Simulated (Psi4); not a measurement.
**GeH3Cl (chlorogermane) at wB97X/def2-TZVP**

Aim: the energy change on altering one bond length of GeH3Cl (chlorogermane) at wB97X/def2-TZVP, from 2 runs. 

The calculation is run with Psi4 1.11.

**Experimental background.**

The values here refer to the free GeH₃Cl molecule, a symmetric top of C₃ᵥ symmetry, and all are compiled values from reference works. The Ge–Cl bond length is 2.150 Å, from infrared and microwave spectroscopy of the gas [3]. The total electric dipole moment in the gas phase is 2.13 ± 0.02 D [2].

Vibrational spectroscopy of the gas gives all six fundamentals, three of species a₁ and three doubly degenerate ones of species e. The Ge–H stretches lie at 2121 cm⁻¹ (ν₁, a₁) and 2129.1 cm⁻¹ (ν₄, e) [1]. The GeH₃ deformations follow at 848 cm⁻¹ (ν₂, a₁) and 874.7 cm⁻¹ (ν₅, e), and the GeH₃ rock at 603.9 cm⁻¹ (ν₆, e) [1]. The lowest fundamental, mainly the Ge–Cl stretch, is at 423 cm⁻¹ (ν₃, a₁) [1]. The two Ge–H stretches are thus only about 8 cm⁻¹ apart, with the degenerate one higher, while the two deformations differ by about 27 cm⁻¹ in the same order.

These are observed fundamentals, and anharmonicity places the two Ge–H stretches some tens of cm⁻¹ below the corresponding harmonic frequencies, with much smaller effects expected for the Ge–Cl stretch. The compiled values suit a general check of a calculation better than a fine test.

Sources

[1] a printed reference work, on vibrational frequencies of small polyatomic molecules
[2] a printed reference work, on gas-phase electric dipole moments of inorganic molecules
[3] a printed reference work, on gas-phase molecular structures, bond lengths and angles

The runs below aren't set against these values.

### 1 Starting point

GeH3Cl: 5 atoms, total charge 0, spin state singlet. As SMILES, `[Cl][GeH3]`. The coordinates come from a PBE0-D4/def2-TZVP relaxation.

Bond lengths: Cl1–Ge2 2.155 Å, Ge2–H3 1.532 Å, Ge2–H4 1.532 Å, Ge2–H5 1.532 Å. Angles: Cl1–Ge2–H3 107.1°, Cl1–Ge2–H4 107.1°, Cl1–Ge2–H5 107.1°, H3–Ge2–H4 111.7°, H3–Ge2–H5 111.7°, H4–Ge2–H5 111.7°.

### 2 Energy and gradient at wB97X/def2-TZVP

clgeh3.py reads:

```python
import psi4

psi4.set_memory(1600000000)
psi4.set_num_threads(1)
psi4.core.set_output_file('output.dat', False)

m = psi4.geometry("""
0 1
Cl    -1.875800    -0.025100     0.641300
Ge     0.161800    -0.013900    -0.060600
H      0.160400     0.656200    -1.438100
H      0.619000    -1.473700    -0.140600
H      0.984500     0.782900     0.956700
symmetry c1
no_reorient
no_com
""")

psi4.set_options({
    'puream': True,
    'e_convergence': 1e-09,
    'd_convergence': 1e-08,
    'scf_type': 'pk',
    'dft_radial_points': 99,
    'dft_spherical_points': 590,
})

result, w = psi4.gradient('wb97x/def2-TZVP', return_wfn=True)
psi4.oeprop(w, 'WIBERG_LOWDIN_INDICES', 'MULLIKEN_CHARGES', 'QUADRUPOLE')
print('gradient / Eh bohr^-1')
print(result.np.round(6))
print(f'energy = {w.energy():.10f} Eh')
for k, v in sorted(psi4.core.scalar_variables().items()):
    print(f'{k:45s} {v:18.10f}')
```

Started as:

```sh
python clgeh3.py
```

output.dat:

```text
gradient() will perform analytic gradient computation.

   => Loading Basis Set <=

    Name: DEF2-TZVP
    Role: ORBITAL
    Keyword: BASIS

         ---------------------------------------------------------
                                   SCF
                              RKS Reference
                        1 Threads,   1525 MiB Core
         ---------------------------------------------------------

  ==> Geometry <==

    Molecular point group: c1
    Full point group: C1

    Geometry (in Angstrom), charge = 0, multiplicity = 1:

       Center              X                  Y                   Z               Mass
    ------------   -----------------  -----------------  -----------------  -----------------
         CL          -1.875800000000    -0.025100000000     0.641300000000    34.968852682000
         GE           0.161800000000    -0.013900000000    -0.060600000000    73.921177761000
         H            0.160400000000     0.656200000000    -1.438100000000     1.007825032230
         H            0.619000000000    -1.473700000000    -0.140600000000     1.007825032230
         H            0.984500000000     0.782900000000     0.956700000000     1.007825032230

  Running in c1 symmetry.

  Rotational constants: A =      2.59264  B =      0.11702  C =      0.11700 [cm^-1]
  Rotational constants: A =  77725.30174  B =   3508.08861  C =   3507.56714 [MHz]
  Nuclear repulsion =  176.393821920947829

  Charge       = 0
  Multiplicity = 1
  Electrons    = 52
  Nalpha       = 26
  Nbeta        = 26

  ==> Algorithm <==

  SCF Algorithm Type is PK.
  DIIS enabled.
  MOM disabled.
  Fractional occupation disabled.
  Guess Type is SAD.
  Energy threshold   = 1.00e-09
  Density threshold  = 1.00e-08
  Integral threshold = 1.00e-12

  ==> Primary Basis <==

  Basis Set: DEF2-TZVP
    Blend: DEF2-TZVP
    Number of shells: 41
    Number of basis functions: 103
    Number of Cartesian functions: 115
    Spherical Harmonics?: true
    Max angular momentum: 3

  ==> DFT Potential <==

   => LibXC <=

    Version 7.1.2

   => Composite Functional: WB97X <=

    wB97X Hyb-GGA Exchange-Correlation Functional

    Deriv               =              1
    GGA                 =           TRUE
    Meta                =          FALSE

    Exchange Hybrid     =           TRUE
    MP2 Hybrid          =          FALSE

   => Exchange-Correlation Functionals <=

    1.0000   wB97X range-separated functional

   => Exact (HF) Exchange <=

    0.8423            HF,LR [omega = 0.3000]
    0.1577               HF

   => LibXC Density Thresholds  <==

    XC_HYB_GGA_XC_WB97X:  1.00E-14

   => Molecular Quadrature <=

    Radial Scheme          =       TREUTLER
    Pruning Scheme         =           NONE
    Nuclear Scheme         =       TREUTLER

    Blocking Scheme        =         OCTREE
    BS radius alpha        =              1
    Pruning alpha          =              1
    Radial Points          =             99
    Spherical Points       =            590
    Total Points           =         275841
    Total Blocks           =           2044
    Max Points             =            256
    Max Functions          =            102
    Weights Tolerance      =       1.00E-15

  ==> Integral Setup <==

  Using in-core PK algorithm.
   Calculation information:
      Number of atoms:                   5
      Number of AO shells:              41
      Number of primitives:             83
      Number of atomic orbitals:       115
      Number of basis functions:       103

      Integral cutoff                 1.00e-12
      Number of threads:                 1

  Performing in-core PK
  Using 43038138 doubles for integral storage.
  We computed 336742 shell quartets total.
  Whereas there are 371091 unique shell quartets.

  Computing range-separated integrals for PK
  We computed 336742 wK shell quartets total.
  Whereas there are 371091 wK unique shell quartets.

  ==> DiskJK: Disk-Based J/K Matrices <==

    J tasked:                  Yes
    K tasked:                  Yes
    wK tasked:                 Yes
    Omega:               3.000E-01
    Memory [MiB]:              858
    Schwarz Cutoff:          1E-12

  Cached 33.4% of DFT collocation blocks in 0.217 [GiB].

  Minimum eigenvalue in the overlap matrix is 8.8276788142E-03.
  Reciprocal condition number of the overlap matrix is 1.8845370774E-03.
    Using symmetric orthogonalization.

  ==> Pre-Iterations <==

  SCF Guess: Superposition of Atomic Densities via on-the-fly atomic UHF (no occupation information).

   -------------------------
    Irrep   Nso     Nmo
   -------------------------
     A        103     103
   -------------------------
    Total     103     103
   -------------------------

  ==> Iterations <==

                        Total Energy        Delta E     RMS |[F,P]|

   @RKS iter SAD: -2535.68664680453821   -2.53569e+03   0.00000e+00
   @RKS iter   1: -2537.57178206242133   -1.88514e+00   2.95392e-02 ADIIS/DIIS
   @RKS iter   2: -2535.87728700743264    1.69450e+00   4.93562e-02 ADIIS/DIIS
   @RKS iter   3: -2539.08038427000702   -3.20310e+00   2.67399e-03 ADIIS/DIIS
   @RKS iter   4: -2539.09345199844074   -1.30677e-02   1.47234e-04 ADIIS/DIIS
   @RKS iter   5: -2539.09366377760898   -2.11779e-04   4.96326e-05 DIIS
   @RKS iter   6: -2539.09369182174942   -2.80441e-05   1.64334e-05 DIIS
   @RKS iter   7: -2539.09369480765008   -2.98590e-06   3.07602e-06 DIIS
   @RKS iter   8: -2539.09369492809037   -1.20440e-07   8.58238e-07 DIIS
   @RKS iter   9: -2539.09369493545091   -7.36054e-09   1.16390e-07 DIIS
   @RKS iter  10: -2539.09369493558552   -1.34605e-10   5.47100e-08 DIIS
   @RKS iter  11: -2539.09369493560143   -1.59162e-11   7.69726e-09 DIIS
  Energy and wave function converged.

  ==> Post-Iterations <==

   Electrons on quadrature grid:
      Ntotal   =   51.9999998449 ; deviation = -1.551e-07

    Orbital Energies [Eh]
    ---------------------

    Doubly Occupied:

       1A   -398.583713     2A   -101.480270     3A    -49.836871
       4A    -44.359266     5A    -44.357723     6A    -44.357722
       7A     -9.530963     8A     -7.289882     9A     -7.283508
      10A     -7.283508    11A     -6.350494    12A     -4.528170
      13A     -4.523403    14A     -4.523403    15A     -1.359227
      16A     -1.356143    17A     -1.356143    18A     -1.352435
      19A     -1.352434    20A     -0.940241    21A     -0.691294
      22A     -0.485973    23A     -0.485963    24A     -0.477903
      25A     -0.412134    26A     -0.412129

    Virtual:

      27A      0.065854    28A      0.096725    29A      0.125858
      30A      0.125873    31A      0.248472    32A      0.248477
      33A      0.275992    34A      0.275997    35A      0.280828
      36A      0.302811    37A      0.387624    38A      0.419308
      39A      0.419316    40A      0.473850    41A      0.473860
      42A      0.507581    43A      0.525700    44A      0.525717
      45A      0.558313    46A      0.613211    47A      0.613214
      48A      0.694237    49A      0.694258    50A      0.705615
      51A      0.966325    52A      0.966333    53A      0.987725
      54A      1.060955    55A      1.060961    56A      1.072323
      57A      1.130176    58A      1.130189    59A      1.175655
      60A      1.263731    61A      1.336643    62A      1.336657
      63A      1.372845    64A      1.830275    65A      1.830295
      66A      1.850523    67A      1.911893    68A      1.911914
      69A      1.927620    70A      1.927627    71A      2.033959
      72A      2.033971    73A      2.055955    74A      2.101192
      75A      2.203036    76A      2.216021    77A      2.236704
      78A      2.236716    79A      2.334436    80A      2.346624
      81A      2.346628    82A      2.374306    83A      2.374318
      84A      2.401207    85A      2.459370    86A      2.459379
      87A      2.545014    88A      2.705350    89A      2.705356
      90A      2.757024    91A      2.889366    92A      2.889391
      93A      2.940932    94A      3.019136    95A      3.019145
      96A      4.407122    97A      4.407147    98A      4.738003
      99A      5.685673   100A     10.828584   101A     10.828585
     102A     11.091776   103A     24.964767

    Final Occupation by Irrep:
              A
    DOCC [    26 ]
    NA   [    26 ]
    NB   [    26 ]

  @RKS Final Energy: -2539.09369493560143

   => Energetics <=

    Nuclear Repulsion Energy =            176.3938219209478291
    One-Electron Energy =               -3883.3612101870990045
    Two-Electron Energy =                1252.5356441824071680
    DFT Exchange-Correlation Energy =     -84.6619508518574548
    Empirical Dispersion Energy =           0.0000000000000000
    VV10 Nonlocal Energy =                  0.0000000000000000
    Total Energy =                      -2539.0936949356014338

Computation Completed

Properties will be evaluated at   0.000000,   0.000000,   0.000000 [a0]

Properties computed using the SCF density matrix

 Multipole Moments:

 ------------------------------------------------------------------------------------
     Multipole            Electronic (a.u.)      Nuclear  (a.u.)        Total (a.u.)
 ------------------------------------------------------------------------------------

 L = 1.  Multiply by 2.5417464519 to convert [e a0] to [Debye]
 Dipole X            :         47.8997669          -47.1431866            0.7565803
 Dipole Y            :          1.7164077           -1.7122808            0.0041269
 Dipole Z            :        -16.0227146           15.7620166           -0.2606980
 Magnitude           :                                                    0.8002464

 ------------------------------------------------------------------------------------

	total time  =         11 seconds =       0.18 minutes

         ------------------------------------------------------------
                                   SCF GRAD
         ------------------------------------------------------------

  ==> Geometry <==

    Molecular point group: c1
    Full point group: C1

    Geometry (in Angstrom), charge = 0, multiplicity = 1:

       Center              X                  Y                   Z               Mass
    ------------   -----------------  -----------------  -----------------  -----------------
         CL          -1.875800000000    -0.025100000000     0.641300000000    34.968852682000
         GE           0.161800000000    -0.013900000000    -0.060600000000    73.921177761000
         H            0.160400000000     0.656200000000    -1.438100000000     1.007825032230
         H            0.619000000000    -1.473700000000    -0.140600000000     1.007825032230
         H            0.984500000000     0.782900000000     0.956700000000     1.007825032230

  Nuclear repulsion =  176.393821920947829

  ==> Basis Set <==

  Basis Set: DEF2-TZVP
    Blend: DEF2-TZVP
    Number of shells: 41
    Number of basis functions: 103
    Number of Cartesian functions: 115
    Spherical Harmonics?: true
    Max angular momentum: 3

  ==> DirectJKGrad: Integral-Direct SCF Gradients <==

    Gradient:                    1
    J tasked:                  Yes
    K tasked:                  Yes
    wK tasked:                 Yes
    Omega:               3.000E-01
    Integrals threads:           1
    Schwarz Cutoff:          1E-12

  ==> DFT Potential <==

   => LibXC <=

    Version 7.1.2

   => Composite Functional: WB97X <=

    wB97X Hyb-GGA Exchange-Correlation Functional

    Deriv               =              1
    GGA                 =           TRUE
    Meta                =          FALSE

    Exchange Hybrid     =           TRUE
    MP2 Hybrid          =          FALSE

   => Exchange-Correlation Functionals <=

    1.0000   wB97X range-separated functional

   => Exact (HF) Exchange <=

    0.8423            HF,LR [omega = 0.3000]
    0.1577               HF

   => LibXC Density Thresholds  <==

    XC_HYB_GGA_XC_WB97X:  1.00E-14

   => Molecular Quadrature <=

    Radial Scheme          =       TREUTLER
    Pruning Scheme         =           NONE
    Nuclear Scheme         =       TREUTLER

    Blocking Scheme        =         OCTREE
    BS radius alpha        =              1
    Pruning alpha          =              1
    Radial Points          =             99
    Spherical Points       =            590
    Total Points           =         275841
    Total Blocks           =           2044
    Max Points             =            256
    Max Functions          =            102
    Weights Tolerance      =       1.00E-15

  -Total Gradient:
     Atom            X                  Y                   Z
    ------   -----------------  -----------------  -----------------
       1       -0.000889355231    -0.000004428410     0.000309727878
       2        0.000009484789    -0.000013904267    -0.000019161543
       3        0.000005269626     0.000552609517    -0.001132071441
       4        0.000379251087    -0.001187771627    -0.000062612217
       5        0.000684874523     0.000657776053     0.000839265356

	total time  =         11 seconds =       0.18 minutes

Properties will be evaluated at   0.000000,   0.000000,   0.000000 [a0]
OEProp: No title given, name of density matrix used for the following properties is 'SCF density'

 Multipole Moments:

 ------------------------------------------------------------------------------------
     Multipole            Electronic (a.u.)      Nuclear  (a.u.)        Total (a.u.)
 ------------------------------------------------------------------------------------

 L = 1.  Multiply by 2.5417464519 to convert [e a0] to [Debye]
 Dipole X            :         47.8997669          -47.1431866            0.7565803
 Dipole Y            :          1.7164077           -1.7122808            0.0041269
 Dipole Z            :        -16.0227146           15.7620166           -0.2606980
 Magnitude           :                                                    0.8002464

 L = 2.  Multiply by 1.3450342976 to convert [e a0^2] to [Debye ang]
 Quadrupole XX       :       -247.1525548          221.5220825          -25.6304723
 Quadrupole XY       :         -2.5030007            2.4720141           -0.0309866
 Quadrupole XZ       :         72.5262637          -71.9203644            0.6058993
 Quadrupole YY       :        -35.3938089           11.5424508          -23.8513580
 Quadrupole YZ       :          0.8467716           -0.8362234            0.0105482
 Quadrupole ZZ       :        -60.1687526           36.1113472          -24.0574054
 Traceless XX        :       -132.9141827          131.7967890           -1.1173937
 Traceless YY        :         78.8445632          -78.1828427            0.6617206
 Traceless ZZ        :         54.0696195          -53.6139463            0.4556732

 ------------------------------------------------------------------------------------
  Mulliken Charges: (a.u.)
   Center  Symbol    Alpha    Beta     Spin     Total
       1    CL     8.65336  8.65336  0.00000 -0.30672
       2    GE    15.88387 15.88387  0.00000  0.23226
       3     H     0.48759  0.48759  0.00000  0.02482
       4     H     0.48759  0.48759  0.00000  0.02482
       5     H     0.48760  0.48760  0.00000  0.02481

   Total alpha = 26.00000, Total beta = 26.00000, Total charge = -0.00000

  Wiberg Bond Indices using Orthogonal Lowdin Orbitals:

  Irrep: 1 Size: 5 x 5

                 1                   2                   3                   4                   5

    1     0.00000000000000     1.70106596867064     0.03067053027382     0.03067157084434     0.03067302949184
    2     1.70106596867064     0.00000000000000     0.98608885818654     0.98609241399725     0.98608485239761
    3     0.03067053027382     0.98608885818654     0.00000000000000     0.01592550391645     0.01592450081793
    4     0.03067157084434     0.98609241399725     0.01592550391645     0.00000000000000     0.01592514916030
    5     0.03067302949184     0.98608485239761     0.01592450081793     0.01592514916030     0.00000000000000

  Atomic Valences:

 #  #
 Irrep: 1
      1:    1.793081099280641
      2:    4.659332093252036
      3:    1.048609393194743
      4:    1.048614637918339
      5:    1.048607531867678
```

The script printed:

```text
gradient / Eh bohr^-1
[[-8.890e-04 -4.000e-06  3.100e-04]
 [ 9.000e-06 -1.400e-05 -1.900e-05]
 [ 5.000e-06  5.530e-04 -1.132e-03]
 [ 3.790e-04 -1.188e-03 -6.300e-05]
 [ 6.850e-04  6.580e-04  8.390e-04]]
energy = -2539.0936949356 Eh
CURRENT ENERGY                                  -2539.0936949356
CURRENT REFERENCE ENERGY                        -2539.0936949356
DD SOLVATION ENERGY                                 0.0000000000
DFT FUNCTIONAL TOTAL ENERGY                     -2539.0936949356
DFT TOTAL ENERGY                                -2539.0936949356
DFT VV10 ENERGY                                     0.0000000000
DFT XC ENERGY                                     -84.6619508519
GRID ELECTRONS ALPHA                               25.9999999224
GRID ELECTRONS BETA                                25.9999999224
GRID ELECTRONS TOTAL                               51.9999998449
NUCLEAR REPULSION ENERGY                          176.3938219209
ONE-ELECTRON ENERGY                             -3883.3612101871
PCM POLARIZATION ENERGY                             0.0000000000
PE ENERGY                                           0.0000000000
SCF ITERATION ENERGY                            -2539.0936949356
SCF ITERATIONS                                     11.0000000000
SCF TOTAL ENERGY                                -2539.0936949356
TWO-ELECTRON ENERGY                              1252.5356441824
XC GRID RADIAL POINTS                              99.0000000000
XC GRID SPHERICAL POINTS                          590.0000000000
XC GRID TOTAL POINTS                           275841.0000000000
```

Run time: 23 s. Hardware: 1 thread of Intel Xeon Gold 6455B (Sapphire Rapids), shared host; peak memory 0.8 GiB.

(Continued in part 2 of 2.)
